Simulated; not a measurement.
# AlO (oxoaluminum) at UPBE/3-21G

Aim: the energy change on altering one bond length of AlO (oxoaluminum) at UPBE/3-21G, from 2 runs. 

The calculation is run with an electronic-structure code.

74 further runs of the same task are left out: 3 that didn't finish, 71 set aside as unsound or not needed.

**What is known from experiment.**

Q: How long is the bond?
A: A compiled value for the doublet Σ ground state is 1.6176 Å [4].

Q: What is known of its rotation and vibration?
A: For ²⁷Al¹⁶O in its ²Σ⁺ ground state, the compiled equilibrium rotational constant B_e is 0.6413856 cm⁻¹ [5]. The harmonic wavenumber ω_e is given as 979.49 cm⁻¹ [5] and 979.2 cm⁻¹ [1]. Both are harmonic constants, to be set beside a harmonic calculation; anharmonicity puts the observed fundamental lower by roughly 14 cm⁻¹.

Q: How strong is the bond?
A: Compiled spectroscopic data give D₀ = 4.23 × 10⁴ cm⁻¹, counted from the ground vibrational state [1]; this is about 5.2 eV. Two older compiled values lie on either side, at 106 kcal/mol (about 4.6 eV) [2] and 5.98 eV [3]. The first is preferred, since later determinations fall near 5.3 eV and the older two miss them widely.

Q: What separates D₀ from a calculated well depth?
A: Zero-point energy makes the well depth larger than D₀ by about 0.06 eV. A calculation without spin-orbit coupling adds roughly 0.02 eV more, because it misses the lowering of the separated atoms.

Q: What is the enthalpy of formation?
A: Compiled values for the gas are 91.2 kJ/mol [6] and 83.68 kJ/mol [7]. Both are old, and later evaluations are lower, near 67 kJ/mol.

Sources

[1] a printed reference work, on spectroscopic constants of ground-state diatomic molecules
[2] a printed reference work, on flame atomization and dissociation of metal compounds
[3] a printed reference work, on flame emission and atomic absorption spectrometry
[4] a printed reference work, on bond properties of heteronuclear diatomic molecules
[5] a printed reference work, on spectroscopic constants of diatomic molecules
[6] a printed reference work, on standard thermodynamic properties of inorganic substances
[7] a printed reference work, on thermochemical data of aluminium and boron compounds

The runs below aren't set against these values.

### Step 1. Starting point

The species is AlO (2 atoms), meant as a doublet with charge 0. SMILES: `[O]=[Al]`. Geometry: a GFN2-xTB relaxation, a rough one for these elements and not checked as a minimum.

Bond lengths: O1–Al2 1.570 Å.

### Step 2. The energy at UPBE/3-21G

molecule.yaml

```yaml
crystal:
  periodic: [false, false, false]
  atoms:
    - {symbol: O, position_ang: [0.000000, 0.000000, 0.000000]}
    - {symbol: Al, position_ang: [0.000000, 0.000000, 1.570050]}
basis:
  gaussian:
    orbitals: 3-21G.json
accuracy: high
hamiltonian:
  xc: {name: PBE}
magnetization:
  spin_polarized: true
  initial_magnetization: 1
```

The basis set 3-21G is read from a file made from the Basis Set Exchange's data (not shown).

Started as:

```console
$ dft run molecule.yaml --threads 1 --pin off --max-ram 2610MiB --events-out events.jsonl --progress --plain --runs-dir runs
```

What it wrote:

```text
Warning: RAYON_NUM_THREADS=1 ignored (pool sized by the plan → 1); use --threads N
Functional definition: PBE
  name "PBE"
  parameter kappa = 0.804
  parameter beta = 0.06672455060314922
  exchange = pbe_x(kappa = kappa, mu = beta*pi^2/3)
  correlation = pbe_c(beta = beta)
411 factors; integrals over basis functions are off by at most 4.9e-9 eV
mean field evaluation 1: about -8576.7819 eV, gradient 5.2e1 eV
mean field evaluation 2: about -8379.6608 eV, gradient 1.3e2 eV
mean field evaluation 4: about -8585.6627 eV, gradient 2.5e1 eV
mean field evaluation 8: about -8586.7140 eV, gradient 2.1e1 eV
mean field evaluation 16: about -8588.8410 eV, gradient 5.1e-4 eV
mean field evaluation 32: about -8587.4302 eV, gradient 1.8e0 eV
mean field -8588.84095962 eV, -315.6340835406 hartree, gradient 9.9e-8 eV, S^2 0.752755; 3 other end points of the search recorded, 0 dependent functions left out
reference -8588.84096200 eV, -315.6340836282 hartree; 11, 10 occupied and 11, 12 virtual orbitals, 411 factors
Total energy: -8588.84096200 eV, -315.6340836282 hartree
```

Wall time 0.66 s (1 thread of AMD EPYC 9R45 (Zen 5), shared host).

### Step 3. The distorted shape

molecule.yaml

```yaml
crystal:
  periodic: [false, false, false]
  atoms:
    - {symbol: O, position_ang: [0.000000, 0.000000, -0.392550]}
    - {symbol: Al, position_ang: [0.000000, 0.000000, 1.570050]}
basis:
  gaussian: {orbitals: 3-21G.json}
magnetization: {spin_polarized: true, initial_magnetization: 1}
hamiltonian: {xc: pbe}
accuracy: high
```

The basis set 3-21G is read from a file made from the Basis Set Exchange's data (not shown).

Started as:

```console
$ dft run molecule.yaml --threads 1 --pin off --max-ram 2610MiB --events-out events.jsonl --progress --plain --runs-dir runs
```

What it wrote, cut to the lines that bear on the results:

```text
Warning: RAYON_NUM_THREADS=1 ignored (pool sized by the plan → 1); use --threads N
[... 6 set-up lines as earlier in the session ...]
403 factors; integrals over basis functions are off by at most 5.6e-9 eV
mean field evaluation 1: about -8574.3547 eV, gradient 5.2e1 eV
mean field evaluation 2: about -8363.1046 eV, gradient 1.3e2 eV
mean field evaluation 4: about -8579.7859 eV, gradient 3.9e1 eV
mean field evaluation 8: about -8588.2061 eV, gradient 3.7e-1 eV
mean field evaluation 16: about -8588.2036 eV, gradient 1.8e-4 eV
mean field evaluation 32: about -8588.3080 eV, gradient 4.1e-4 eV
mean field evaluation 64: about -8588.3030 eV, gradient 1.5e-1 eV
mean field -8588.30804310 eV, -315.6144992198 hartree, gradient 1.4e-8 eV, S^2 0.758418; 4 other end points of the search recorded, 0 dependent functions left out
reference -8588.30804544 eV, -315.6144993056 hartree; 11, 10 occupied and 11, 12 virtual orbitals, 403 factors
Total energy: -8588.30804544 eV, -315.6144993056 hartree
```

Wall time 1.3 s (1 thread of AMD EPYC 9R45 (Zen 5), shared host).

### Step 4. Results

At UPBE/3-21G:

```
                                                          quantity          value
                                         first shape: total energy  -315.63408 Eh
                                                 first shape: ⟨S²⟩          0.753
                                     distorted shape: total energy  -315.61450 Eh
                                             distorted shape: ⟨S²⟩          0.758
energy change with the O1–Al2 bond stretched from 1.570 to 1.963 Å       0.533 eV
```

In words: With the O1–Al2 bond stretched from 1.570 to 1.963 Å the energy rises by 0.53 eV (51.4 kJ/mol). The first shape isn't relaxed at this level, so the change isn't measured from a minimum.
